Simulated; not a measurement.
# CdTe: band edges up the ladder, part 2 of 4

How do gap and band edges of CdTe move from rung to rung, and at what price?

DFT PBEsol, scalar-relativistic, plane waves, PAW. Earlier steps stand in the parts before. Steps at another level of theory say so in their titles or inputs.

## 3. Relaxing cell and atoms

File input.yaml:

```yaml
crystal:
  lattice:
    - [0.0, 3.205, 3.205]
    - [3.205, 0.0, 3.205]
    - [3.205, 3.205, 0.0]
  atoms:
    - { symbol: Cd, position: [0.0, 0.0, 0.0] }
    - { symbol: Te, position: [0.25, 0.25, 0.25] }
basis:
  ecutwfc: 420
kpoints:
  mp_grid: { grid: [8, 8, 8] }
hamiltonian:
  xc: pbesol
scf:
  occupations: { method: gaussian, width: 0.02 }
output:
  forces: true
  stress: true
  eigenvalues: true
relax:
  adjacent_minimum: "off"
  f_tol: 0.005
  max_steps: 80
  cell: { stress_tol: 0.05 }
```

The run is started by

```
dft run input.yaml --threads 2 --pin off --max-ram 5120MiB --backend cpu --events-out ev --progress --plain --runs-dir out
```

Output:

```text
Warning: RAYON_NUM_THREADS=2 ignored (pool sized by the plan → 2); use --threads N
Engine: dft, x86_64-unknown-linux-gnu
Pseudopotentials: kind: paw
Pseudopotential: Cd, paw, valence charge 20, recommended cutoff 420 eV (normal), Cd.paw
Pseudopotential: Te, paw, valence charge 16, recommended cutoff 420 eV (normal), Te.paw
Functional definition: PBEsol
  exchange = pbesol_x
  correlation = pbesol_c
Crystal: 2 atoms, lattice volume = 65.844 Å³
Basis set: ecut = 420 eV, 1243 PW (Γ), exchange–correlation on 64×64×64 points (8 copies of the dense FFT grid, shifted against one another)
Bands: 22, of which v1, the nominal top of the filled ones, is band 18 counted from 1 (17 counted from 0)
Symmetry: 24 space group operations
Space group: F-43m (ITA 216), of the structure as read, at distance tolerance 4.0e-5 Å
k-points: 29 of 512 (time reversal used)
Non-local potential: Cd, projectors of the file, l = 0: 3, l = 1: 2, l = 2: 2, l = 3: 1
Non-local potential: Te, projectors of the file, l = 0: 2, l = 1: 2, l = 2: 2, l = 3: 2
PAW form: soft (Blöchl's): semilocal exchange-correlation on the pseudo side does not see the compensation charge
PAW frozen core: Cd, regenerated for the run's functional, and the local potential with it (the file was generated under x = pbe(κ = 0.804, μ = 0.2195149727645171), c = pbe(β = 0.06672455060314922))
PAW frozen core: Te, regenerated for the run's functional, and the local potential with it (the file was generated under x = pbe(κ = 0.804, μ = 0.2195149727645171), c = pbe(β = 0.06672455060314922))
PAW one-centre angular grid: Cd, 590 points (default); XC on 64 Gauss nodes
PAW one-centre angular grid: Te, 590 points (default); XC on 64 Gauss nodes
Initial density: superposition of atomic densities (neutral atoms: chi_scale 0, normalization atom), corrected by the library's trained network
Initial wavefunctions: pseudopotential atomic-orbital guess
Functional: x = pbesol(κ = 0.804, μ = 0.12345679012345678), c = pbesol(β = 0.046)
SCF iter   1: F=—  HF=-15086.334639 eV  |F-HF|=—  |Δ(HF+E_count)|=         —  Δρ=3.90e-3  dr2=1.28e-2  ethr=1.77e-3  ⟨swp⟩=6.3  Hψ=3051  notcnv=0
preconditioner: auto → none  [insulator: Δε(μ)=0.730 eV  Ē_g=11.431 eV  σ=0.020 eV  W_gap=1.00  n_scr=14 (ndim 8)  ℏωp=19.4 eV  f_vac=0.179  D(μ)=0.00/eV (n_scr^D=0)  ε∞_Penn≈3.9]
SCF iter   2: F=—  HF=-15086.330483 eV  |F-HF|=—  |Δ(HF+E_count)|=   4.16e-3  Δρ=9.24e-4  dr2=3.18e-4  ethr=3.57e-5  ⟨swp⟩=3.1  Hψ=1373  notcnv=0
SCF iter   3: F=—  HF=-15086.330679 eV  |F-HF|=—  |Δ(HF+E_count)|=   1.96e-4  Δρ=4.30e-4  dr2=7.78e-5  ethr=8.82e-7  ⟨swp⟩=2.4  Hψ=892  notcnv=0
SCF iter   4: F=—  HF=-15086.330749 eV  |F-HF|=—  |Δ(HF+E_count)|=   7.04e-5  Δρ=2.00e-4  dr2=2.93e-5  ethr=2.16e-7  ⟨swp⟩=2.6  Hψ=1048  notcnv=0
SCF iter   5: F=—  HF=-15086.330741 eV  |F-HF|=—  |Δ(HF+E_count)|=   8.15e-6  Δρ=2.47e-5  dr2=2.06e-7  ethr=8.15e-8  ⟨swp⟩=2.1  Hψ=913  notcnv=0
SCF iter   6: F=-15086.330741 eV  HF=-15086.330741 eV  |F-HF|=1.28e-7  |Δ(HF+E_count)|=   2.39e-7  Δρ=1.47e-5  dr2=7.91e-8  ethr=2.78e-10  ⟨swp⟩=6.6  Hψ=3014  notcnv=0
SCF 1 converged in 6 iterations: F = -15086.330741 eV  dr2 = 7.91e-8
relax step   1: F+E_penalty+E_count = -15086.33074114 eV  Δ(F+E_penalty+E_count) = +0.000e0 eV  max|allowed force component| = 8.558e-17 eV/Å  Δτ_max = 0.0000 Å  P = +1.666 GPa  Ω = 65.844 Å³  (6 SCF iters, dr2 threshold 1.00e-7 eV, accepted)
Crystal: 2 atoms, lattice volume = 69.771 Å³
Basis set: ecut = 420 eV, 1363 PW (Γ), exchange–correlation on 64×64×64 points (8 copies of the dense FFT grid, shifted against one another)
Initial density: handed on by an earlier stage of this run
Initial wavefunctions: those handed on with the density
iter 1 solved again at ethr=2.17e-6 eV; its pass at ethr=3.10e-3 eV (dr2=7.82e-4 eV) is discarded
SCF iter   1: F=—  HF=-15086.338744 eV  |F-HF|=—  |Δ(HF+E_count)|=         —  Δρ=1.26e-3  dr2=9.96e-4  ethr=2.17e-6  ⟨swp⟩=2.0  Hψ=3943  notcnv=0
preconditioner: auto → none  [insulator: Δε(μ)=0.595 eV  Ē_g=11.229 eV  σ=0.020 eV  W_gap=1.00  n_scr=14 (ndim 8)  ℏωp=18.9 eV  f_vac=0.195  D(μ)=0.00/eV (n_scr^D=0)  ε∞_Penn≈3.8]
SCF iter   2: F=—  HF=-15086.338657 eV  |F-HF|=—  |Δ(HF+E_count)|=   8.63e-5  Δρ=4.38e-4  dr2=1.60e-4  ethr=2.17e-6  ⟨swp⟩=2.1  Hψ=823  notcnv=0
SCF iter   3: F=—  HF=-15086.338672 eV  |F-HF|=—  |Δ(HF+E_count)|=   1.43e-5  Δρ=2.40e-4  dr2=3.25e-5  ethr=4.43e-7  ⟨swp⟩=2.0  Hψ=899  notcnv=0
SCF iter   4: F=—  HF=-15086.338667 eV  |F-HF|=—  |Δ(HF+E_count)|=   4.97e-6  Δρ=4.43e-5  dr2=1.30e-6  ethr=9.02e-8  ⟨swp⟩=2.0  Hψ=1131  notcnv=0
SCF iter   5: F=-15086.338667 eV  HF=-15086.338667 eV  |F-HF|=1.28e-7  |Δ(HF+E_count)|=   8.30e-8  Δρ=1.45e-5  dr2=1.12e-7  ethr=5.56e-10  ⟨swp⟩=6.8  Hψ=2918  notcnv=0
SCF 2 converged in 5 iterations: F = -15086.338667 eV  dr2 = 1.12e-7
relax step   2: F+E_penalty+E_count = -15086.33866703 eV  Δ(F+E_penalty+E_count) = -7.926e-3 eV  max|allowed force component| = 2.024e-17 eV/Å  Δτ_max = 0.0000 Å  P = -0.822 GPa  Ω = 69.771 Å³  energy of the carried Pulay correction = -7.158e-4 eV  (5 SCF iters, dr2 threshold 2.00e-7 eV, accepted)
Crystal: 2 atoms, lattice volume = 68.422 Å³
iter 1 solved again at ethr=2.64e-7 eV; its pass at ethr=3.10e-3 eV (dr2=9.51e-5 eV) is discarded
SCF iter   1: F=—  HF=-15086.342693 eV  |F-HF|=—  |Δ(HF+E_count)|=         —  Δρ=4.02e-4  dr2=9.97e-5  ethr=2.64e-7  ⟨swp⟩=3.0  Hψ=3876  notcnv=0
preconditioner: auto → none  [insulator: Δε(μ)=0.642 eV  Ē_g=11.299 eV  σ=0.020 eV  W_gap=1.00  n_scr=14 (ndim 8)  ℏωp=19.0 eV  f_vac=0.180  D(μ)=0.00/eV (n_scr^D=0)  ε∞_Penn≈3.8]
SCF iter   2: F=—  HF=-15086.342678 eV  |F-HF|=—  |Δ(HF+E_count)|=   1.45e-5  Δρ=1.41e-4  dr2=1.55e-5  ethr=2.64e-7  ⟨swp⟩=2.0  Hψ=1007  notcnv=0
SCF iter   3: F=—  HF=-15086.342679 eV  |F-HF|=—  |Δ(HF+E_count)|=   8.80e-7  Δρ=6.32e-5  dr2=2.02e-6  ethr=4.30e-8  ⟨swp⟩=2.0  Hψ=899  notcnv=0
SCF iter   4: F=-15086.342679 eV  HF=-15086.342679 eV  |F-HF|=5.23e-8  |Δ(HF+E_count)|=   3.25e-7  Δρ=1.28e-5  dr2=1.01e-7  ethr=5.56e-10  ⟨swp⟩=4.1  Hψ=2906  notcnv=0
SCF 3 converged in 4 iterations: F = -15086.342679 eV  dr2 = 1.01e-7
relax step   3: F+E_penalty+E_count = -15086.34267885 eV  Δ(F+E_penalty+E_count) = -4.012e-3 eV  max|allowed force component| = 2.776e-17 eV/Å  Δτ_max = 0.0000 Å  P = -0.060 GPa  Ω = 68.422 Å³  energy of the carried Pulay correction = -4.750e-4 eV  (4 SCF iters, dr2 threshold 2.00e-7 eV, accepted)
Crystal: 2 atoms, lattice volume = 68.319 Å³
iter 1 solved again at ethr=6.55e-9 eV; its pass at ethr=3.10e-3 eV (dr2=2.36e-6 eV) is discarded
SCF iter   1: F=—  HF=-15086.342716 eV  |F-HF|=—  |Δ(HF+E_count)|=         —  Δρ=3.13e-5  dr2=6.94e-7  ethr=6.55e-9  ⟨swp⟩=3.0  Hψ=3683  notcnv=0
preconditioner: auto → none  [insulator: Δε(μ)=0.648 eV  Ē_g=11.307 eV  σ=0.020 eV  W_gap=1.00  n_scr=14 (ndim 8)  ℏωp=19.1 eV  f_vac=0.180  D(μ)=0.00/eV (n_scr^D=0)  ε∞_Penn≈3.8]
SCF iter   2: F=—  HF=-15086.342716 eV  |F-HF|=—  |Δ(HF+E_count)|=   4.34e-7  Δρ=1.41e-5  dr2=1.40e-7  ethr=1.93e-9  ⟨swp⟩=2.0  Hψ=759  notcnv=0
SCF iter   3: F=—  HF=-15086.342716 eV  |F-HF|=—  |Δ(HF+E_count)|=   6.63e-8  Δρ=4.41e-6  dr2=2.07e-8  ethr=3.89e-10  ⟨swp⟩=2.0  Hψ=899  notcnv=0
SCF iter   4: F=-15086.342716 eV  HF=-15086.342716 eV  |F-HF|=5.35e-10  |Δ(HF+E_count)|=   2.43e-9  Δρ=1.54e-6  dr2=1.42e-9  ethr=2.46e-11  ⟨swp⟩=5.0  Hψ=2219  notcnv=0
SCF 4 converged in 4 iterations: F = -15086.342716 eV  dr2 = 1.42e-9
relax step   4: F+E_penalty+E_count = -15086.34271611 eV  Δ(F+E_penalty+E_count) = -3.727e-5 eV  max|allowed force component| = 1.388e-17 eV/Å  Δτ_max = 0.0000 Å  P = +0.002 GPa  Ω = 68.319 Å³  energy of the carried Pulay correction = -4.564e-4 eV  (4 SCF iters, dr2 threshold 8.86e-9 eV, accepted)
Initial wavefunctions: pseudopotential atomic-orbital guess (no wavefunctions were taken with the density)
iter 1 solved again at ethr=1.04e-7 eV; its pass at ethr=3.10e-3 eV (dr2=3.76e-5 eV) is discarded
SCF iter   1: F=—  HF=-15086.342425 eV  |F-HF|=—  |Δ(HF+E_count)|=         —  Δρ=2.51e-4  dr2=1.38e-6  ethr=1.04e-7  ⟨swp⟩=3.9  Hψ=4754  notcnv=0
preconditioner: auto → none  [insulator: Δε(μ)=0.650 eV  Ē_g=11.308 eV  σ=0.020 eV  W_gap=1.00  n_scr=14 (ndim 8)  ℏωp=19.1 eV  f_vac=0.180  D(μ)=0.00/eV (n_scr^D=0)  ε∞_Penn≈3.8]
SCF iter   2: F=—  HF=-15086.342977 eV  |F-HF|=—  |Δ(HF+E_count)|=   5.52e-4  Δρ=1.25e-4  dr2=3.08e-7  ethr=3.82e-9  ⟨swp⟩=2.4  Hψ=1084  notcnv=0
SCF iter   3: F=—  HF=-15086.343149 eV  |F-HF|=—  |Δ(HF+E_count)|=   1.72e-4  Δρ=2.46e-5  dr2=6.01e-8  ethr=8.55e-10  ⟨swp⟩=2.0  Hψ=986  notcnv=0
SCF iter   4: F=—  HF=-15086.343155 eV  |F-HF|=—  |Δ(HF+E_count)|=   5.81e-6  Δρ=6.96e-6  dr2=6.91e-9  ethr=1.67e-10  ⟨swp⟩=3.0  Hψ=1168  notcnv=0
SCF iter   5: F=—  HF=-15086.343155 eV  |F-HF|=—  |Δ(HF+E_count)|=   4.12e-7  Δρ=1.68e-6  dr2=4.16e-10  ethr=1.92e-11  ⟨swp⟩=2.2  Hψ=934  notcnv=0
SCF iter   6: F=—  HF=-15086.343155 eV  |F-HF|=—  |Δ(HF+E_count)|=   2.91e-8  Δρ=2.48e-7  dr2=2.73e-11  ethr=1.16e-12  ⟨swp⟩=2.0  Hψ=899  notcnv=0
SCF iter   7: F=-15086.343155 eV  HF=-15086.343155 eV  |F-HF|=3.64e-12  |Δ(HF+E_count)|=  4.75e-10  Δρ=2.40e-8  dr2=3.34e-13  ethr=1.00e-12  ⟨swp⟩=6.0  Hψ=2622  notcnv=0
SCF 5 converged in 7 iterations: F = -15086.343155 eV  dr2 = 3.34e-13
relax step   5: F+E_penalty+E_count = -15086.34315500 eV  Δ(F+E_penalty+E_count) = -4.389e-4 eV  max|allowed force component| = 1.446e-17 eV/Å  Δτ_max = 0.0000 Å  P = -0.002 GPa  Ω = 68.319 Å³  stress off target by 1.90e-3 GPa  SCF on the basis re-selected at this cell (its energy is not comparable with the rows above)  (7 SCF iters)
basis re-selected at this cell: Δ(F+E_penalty+E_count) = -4.389e-4 eV, ΔP = -0.004 GPa vs the last step (what re-selecting the basis moved, of the pressure what is left beyond the Pulay correction that the steps carried, after the strain that the cell walked since its last selection, with what the two solves' SCF thresholds leave and, on support functions, any second-order correction that the steps lacked; it is no measure of the basis error at this ecutwfc). This SCF's stress stands 1.90e-3 GPa from its target on what of the cell is left free (relax.cell.stress_tol is 5.00e-2 GPa) and its largest allowed force component is 1.45e-17 eV/Å (relax.f_tol is 5.00e-3 eV/Å): within both
SCF converged after 7 iterations
Free energy (F): -15086.343155 eV
Harris-Foulkes:  -15086.343155 eV  (|F-HF|=3.64e-12)
Internal energy: -15086.343155 eV  (E = F + TS)
E sigma→0 (E₀):  -15086.343155 eV
Fermi energy:    7.590584 eV
--- Per-component energies (eV) ---
  E_band       = -795.171940
  E_kinetic    = 685.729599
  E_local      = -5431.102347  (includes V_loc(G=0)·N_el)
  E_nonlocal   = -271.208334
  E_hartree    = 2733.412464
  E_xc         = -298.586913
  E_vxc        = -324.918841  (∫ρ·V_xc dr)
  E_paw        = -8598.912024  (= ΣΔE_a)
  E_vpaw       = -920.496751  (= ΣTr[D̂ρ^β])
  E_aug_tail   = -0.000162  (compensation charges beyond the density's cutoff)
  E_ewald      = -3906.392214
  E_core_change = 0.716775  (= ΣΔE_core)
  E_smearing   = -0.000000  (= −TS)
  E_closure    = 0.000000  (closes the sum)
  Σ components = -15086.343155   (vs F -15086.343155, Δ=0.00e0)
--- Forces (eV/Å), atoms counted from 1 ---
  atom   1  Cd    -0.00000000    -0.00000000    -0.00000000
  atom   2  Te    -0.00000000     0.00000000     0.00000000
  max |Σ_I F_I| component: 1.50e-17 eV/Å
--- Stress (GPa, compression-positive) ---
       -0.001904      -0.000000      -0.000000
       -0.000000      -0.001904       0.000000
       -0.000000       0.000000      -0.001904
  P = ⅓ Tr σ = -0.0019 GPa (-0.019 kbar)
--- Band table (eV; the first three rows and the last of 29) ---
  k-point 0: bands = ["-94.7086", "-55.8014", "-55.8014", "-55.8014", "-28.7090", "-28.7090", "-28.7090", "-28.7008", "-28.7008", "-3.9268", "-0.9678", "-0.9678", "-0.9678", "-0.7053", "-0.7053", "7.2660", "7.2660", "7.2660", "7.9145", "11.8361", "11.8361", "11.8361"]
  k-point 1: bands = ["-94.7086", "-55.8014", "-55.8014", "-55.8014", "-28.7090", "-28.7090", "-28.7090", "-28.7007", "-28.7007", "-3.8679", "-0.9566", "-0.9566", "-0.9233", "-0.7063", "-0.7063", "6.0143", "7.1284", "7.1284", "8.8251", "11.7907", "12.0479", "12.0479"]
  k-point 2: bands = ["-94.7086", "-55.8014", "-55.8014", "-55.8014", "-28.7090", "-28.7088", "-28.7088", "-28.7007", "-28.7007", "-3.7248", "-0.9318", "-0.9318", "-0.7733", "-0.7059", "-0.7059", "4.5180", "6.8372", "6.8372", "9.1712", "12.3856", "12.3856", "12.5288"]
  k-point 28: bands = ["-94.7086", "-55.8014", "-55.8014", "-55.8014", "-28.7090", "-28.7089", "-28.7084", "-28.7007", "-28.7005", "-3.4026", "-0.8437", "-0.8396", "-0.7350", "-0.7057", "-0.1481", "3.0682", "4.9355", "5.0587", "11.4750", "11.8606", "12.7483", "13.4859"]
--- Relaxed structure (4 steps of the walk, 4 accepted, 1 SCFs on fresh bases) ---
  F+E_penalty+E_count = -15086.34315500 eV   max|allowed force component| = 1.446e-17 eV/Å   (the final SCF, on the basis selected at the relaxed cell)
  cell:  # Å, volume = 68.3191 Å³
    - [-3.5667604230269114e-34, 3.24467129683125, 3.24467129683125]
    - [3.24467129683125, 2.1400562538161475e-33, 3.24467129683125]
    - [3.24467129683125, 3.24467129683125, 7.69401176967234e-33]
  atoms:
    - { symbol: Cd, position: [-8.062265237814482e-34, 4.857389615329223e-34, 1.357064521396102e-33] }
    - { symbol: Te, position: [0.24999999999999997, 0.24999999999999997, 0.24999999999999997] }
```

Run time: 27 s. Hardware: 2 threads of AMD EPYC (Zen 3), shared host; peak memory 0.41 GiB.

Step by step:

| step | energy from step 1 (eV/cell) | largest force component (eV/Å) | pressure (GPa) | volume (Å³) |
| --- | --- | --- | --- | --- |
| 1 | 0.0000 | 0.0000 | 1.67 | 65.84 |
| 2 | -0.0079 | 0.0000 | -0.82 | 69.77 |
| 3 | -0.0119 | 0.0000 | -0.06 | 68.42 |
| 4 | -0.0120 | 0.0000 | 0.00 | 68.32 |
| 5 | -0.0124 | 0.0000 | 0.00 | 68.32 |

Step 1 is the start. Step 5 repeats the geometry before it on a plane-wave basis chosen anew for that cell, so its energy need not be comparable with the rows above.

Lengths and angles in the start's conventional setting:

|  | before | after | change |
| --- | --- | --- | --- |
| a (Å) | 6.410 | 6.489 | +1.2 % |
| b (Å) | 6.410 | 6.489 | +1.2 % |
| c (Å) | 6.410 | 6.489 | +1.2 % |
| volume (Å³/atom) | 32.92 | 34.16 | +3.8 % |
| shortest distance (Å) | 2.776 | 2.810 | +1.2 % |
| space group (0.01 Å) | F-43m | F-43m | same |

The run keeps the 24 symmetry operations of the start, so it could not have lowered the symmetry.

## 4. Band edges over the whole zone

File input.yaml:

```yaml
crystal:
  lattice:
    - [0.0, 3.2446712968, 3.2446712968]
    - [3.2446712968, 0.0, 3.2446712968]
    - [3.2446712968, 3.2446712968, 0.0]
  atoms:
    - { symbol: Cd, position: [0.0, 0.0, 0.0] }
    - { symbol: Te, position: [0.25, 0.25, 0.25] }
basis:
  ecutwfc: 420
kpoints:
  mp_grid: { grid: [8, 8, 8] }
  band_path: { path: [VBM, CBM], npoints: 2 }
hamiltonian:
  xc: pbesol
scf:
  occupations: { method: gaussian, width: 0.02 }
output:
  forces: true
  stress: true
  eigenvalues: true
```

The run is started by

```
dft run input.yaml --threads 2 --pin off --max-ram 5120MiB --backend cpu --events-out ev --progress --plain --runs-dir out
```

Output, shortened:

```text
Warning: RAYON_NUM_THREADS=2 ignored (pool sized by the plan → 2); use --threads N
[...]
[... 4 set-up lines as earlier in the session ...]
[...]
Crystal: 2 atoms, lattice volume = 68.319 Å³
[...]
E sigma→0 (E₀):  -15086.343155 eV
Fermi energy:    7.590573 eV
[...]
--- Forces (eV/Å), atoms counted from 1 ---
  atom   1  Cd     0.00000000     0.00000000    -0.00000000
  atom   2  Te    -0.00000000     0.00000000     0.00000000
[...]
--- Stress (GPa, compression-positive) ---
       -0.001956      -0.000000      -0.000000
       -0.000000      -0.001956       0.000000
       -0.000000       0.000000      -0.001956
  P = ⅓ Tr σ = -0.0020 GPa (-0.020 kbar)
--- Band table (eV; the first three rows and the last of 29) ---
[... band rows left out ...]
[...]
```

Run time: 12 s. Hardware: 2 threads of AMD EPYC (Zen 3), shared host; peak memory 0.39 GiB.

## 5. Levels with PBEsol, 250 eV and coarse mesh

Changes to input.yaml since step 4:

```diff
@@ -9,6 +9,14 @@
 basis:
-  ecutwfc: 420
+  ecutwfc: 250
 kpoints:
-  mp_grid: { grid: [8, 8, 8] }
-  band_path: { path: [VBM, CBM], npoints: 2 }
+  mp_grid: { grid: [4, 4, 4] }
+  band_path:
+    path:
+      - [0.0, 0.0, 0.0]
+      - [-0.5, -0.5, 0.0]
+      - [-0.375, -0.375, 0.25]
+      - [-0.375, 0.0, 0.375]
+      - [0.0, 0.0, 0.5]
+      - [-0.5, -0.25, 0.25]
+    npoints: 1
 hamiltonian:
@@ -17,2 +25,3 @@
   occupations: { method: gaussian, width: 0.02 }
+  n_extra_bands: 4
 output:
```

The run is started by

```
dft run input.yaml --threads 2 --pin off --max-ram 5120MiB --backend cpu --events-out ev --progress --plain --runs-dir out
```

Output:

```text
Warning: basis.ecutwfc = 250 eV is below the records' recommended 420 eV, and the density's cutoff is lower with it unless basis.ecutrho_ratio is high enough to keep the records' density cutoff: compare with a run at a higher cutoff
Warning: RAYON_NUM_THREADS=2 ignored (pool sized by the plan → 2); use --threads N
scf.n_extra_bands = 4 over 18 filled bands (N_el = 36.0): the run solves 22 bands
[... 7 set-up lines as earlier in the session ...]
Crystal: 2 atoms, lattice volume = 68.319 Å³
Basis set: ecut = 250 eV, 609 PW (Γ), exchange–correlation on 48×48×48 points (8 copies of the dense FFT grid, shifted against one another)
Bands: 22, of which v1, the nominal top of the filled ones, is band 18 counted from 1 (17 counted from 0)
[... 1 set-up line as earlier in the session ...]
Space group: F-43m (ITA 216), of the structure as read, at distance tolerance 4.1e-5 Å
k-points: 8 of 64 (time reversal used)
[... 10 set-up lines as earlier in the session ...]
SCF iter   1: F=—  HF=-15083.920194 eV  |F-HF|=—  |Δ(HF+E_count)|=         —  Δρ=2.57e-2  dr2=1.95e-1  ethr=1.77e-3  ⟨swp⟩=6.0  Hψ=765  notcnv=0
preconditioner: auto → none  [insulator: Δε(μ)=0.575 eV  Ē_g=11.190 eV  σ=0.020 eV  W_gap=1.00  n_scr=14 (ndim 8)  ℏωp=19.1 eV  f_vac=0.193  D(μ)=0.00/eV (n_scr^D=0)  ε∞_Penn≈3.9]
SCF iter   2: F=—  HF=-15083.807682 eV  |F-HF|=—  |Δ(HF+E_count)|=   1.13e-1  Δρ=6.56e-3  dr2=2.07e-2  ethr=5.42e-4  ⟨swp⟩=2.0  Hψ=416  notcnv=0
SCF iter   3: F=—  HF=-15083.803050 eV  |F-HF|=—  |Δ(HF+E_count)|=   4.63e-3  Δρ=3.18e-3  dr2=2.42e-3  ethr=5.74e-5  ⟨swp⟩=2.1  Hψ=273  notcnv=0
SCF iter   4: F=—  HF=-15083.802871 eV  |F-HF|=—  |Δ(HF+E_count)|=   1.79e-4  Δρ=7.30e-4  dr2=4.61e-4  ethr=6.71e-6  ⟨swp⟩=2.0  Hψ=408  notcnv=0
SCF iter   5: F=—  HF=-15083.802781 eV  |F-HF|=—  |Δ(HF+E_count)|=   9.04e-5  Δρ=1.45e-4  dr2=1.23e-5  ethr=1.28e-6  ⟨swp⟩=2.1  Hψ=247  notcnv=0
SCF iter   6: F=—  HF=-15083.802792 eV  |F-HF|=—  |Δ(HF+E_count)|=   1.06e-5  Δρ=1.19e-5  dr2=6.27e-8  ethr=2.78e-10  ⟨swp⟩=4.2  Hψ=843  notcnv=0
SCF iter   7: F=-15083.802792 eV  HF=-15083.802792 eV  |F-HF|=3.37e-10  |Δ(HF+E_count)|=   1.49e-8  Δρ=1.48e-6  dr2=1.63e-9  ethr=1.74e-10  ⟨swp⟩=2.0  Hψ=624  notcnv=0
SCF 1 converged in 7 iterations: F = -15083.802792 eV  dr2 = 1.63e-9
NSCF: frozen V_eff on 6 k-points
SCF converged after 7 iterations
Free energy (F): -15083.802792 eV
Harris-Foulkes:  -15083.802792 eV  (|F-HF|=3.37e-10)
Internal energy: -15083.802792 eV  (E = F + TS)
E sigma→0 (E₀):  -15083.802792 eV
Fermi energy:    7.587856 eV
--- Per-component energies (eV) ---
  E_band       = -805.232538
  E_kinetic    = 703.852382
  E_local      = -5427.015595  (includes V_loc(G=0)·N_el)
  E_nonlocal   = -282.615366
  E_hartree    = 2726.868350
  E_xc         = -301.745807
  E_vxc        = -328.933806  (∫ρ·V_xc dr)
  E_paw        = -8597.467330  (= ΣΔE_a)
  E_vpaw       = -924.255250  (= ΣTr[D̂ρ^β])
  E_aug_tail   = -0.003986  (compensation charges beyond the density's cutoff)
  E_ewald      = -3906.392214
  E_core_change = 0.716775  (= ΣΔE_core)
  E_smearing   = -0.000000  (= −TS)
  E_closure    = 0.000000  (closes the sum)
  Σ components = -15083.802792   (vs F -15083.802792, Δ=0.00e0)
--- Forces (eV/Å), atoms counted from 1 ---
  atom   1  Cd     0.00000000    -0.00000000     0.00000000
  atom   2  Te    -0.00000000     0.00000000     0.00000000
  max |Σ_I F_I| component: 1.57e-16 eV/Å
--- Stress (GPa, compression-positive) ---
        0.789225       0.000000      -0.000000
        0.000000       0.789225       0.000000
       -0.000000       0.000000       0.789225
  P = ⅓ Tr σ = 0.7892 GPa (7.892 kbar)
--- Band table (eV; the first three rows and the last of 8) ---
  k-point 0: bands = ["-95.4477", "-56.3884", "-56.3884", "-56.3884", "-29.0160", "-29.0160", "-29.0160", "-29.0115", "-29.0115", "-3.9271", "-1.1742", "-1.1742", "-1.1742", "-0.9267", "-0.9267", "7.2787", "7.2787", "7.2787", "7.8963", "11.8898", "11.8898", "11.8898"]
  k-point 1: bands = ["-95.4464", "-56.3921", "-56.3839", "-56.3839", "-29.0222", "-29.0158", "-29.0158", "-29.0016", "-29.0016", "-3.7347", "-1.1263", "-1.1263", "-0.9809", "-0.9266", "-0.9266", "4.5199", "6.8581", "6.8581", "9.1748", "12.4358", "12.4358", "12.5550"]
  k-point 2: bands = ["-95.4468", "-56.3899", "-56.3863", "-56.3863", "-29.0215", "-29.0215", "-29.0153", "-29.0038", "-29.0038", "-3.5464", "-1.1070", "-1.1070", "-0.9239", "-0.9239", "-0.5659", "2.8416", "6.5185", "6.5185", "9.0016", "12.4667", "12.4667", "14.1936"]
  k-point 7: bands = ["-95.4462", "-56.3882", "-56.3878", "-56.3877", "-29.0229", "-29.0162", "-29.0161", "-29.0148", "-29.0111", "-3.4382", "-1.0602", "-1.0540", "-0.9618", "-0.9381", "-0.3388", "3.0843", "4.9600", "5.0882", "11.4903", "11.8766", "12.7717", "13.5259"]
```

It took 2.5 s on 2 threads of AMD EPYC (Zen 3), shared host; peak memory 0.31 GiB.

Levels at named points, in eV from the top of the last band filled by count:

```csv
point,band 16,band 17,band 18,band 19,band 20,band 21
Γ,0.00,0.00,0.00,0.62,4.61,4.61
X,-4.32,-1.85,-1.85,2.51,2.61,8.69
U,-4.22,-2.55,-1.53,2.82,4.45,7.27
K,-4.22,-2.55,-1.53,2.82,4.45,7.27
L,-4.44,-0.76,-0.76,1.72,5.19,5.19
W,-4.19,-2.32,-2.19,4.21,4.60,5.49
```

[end of part 2 of 4]
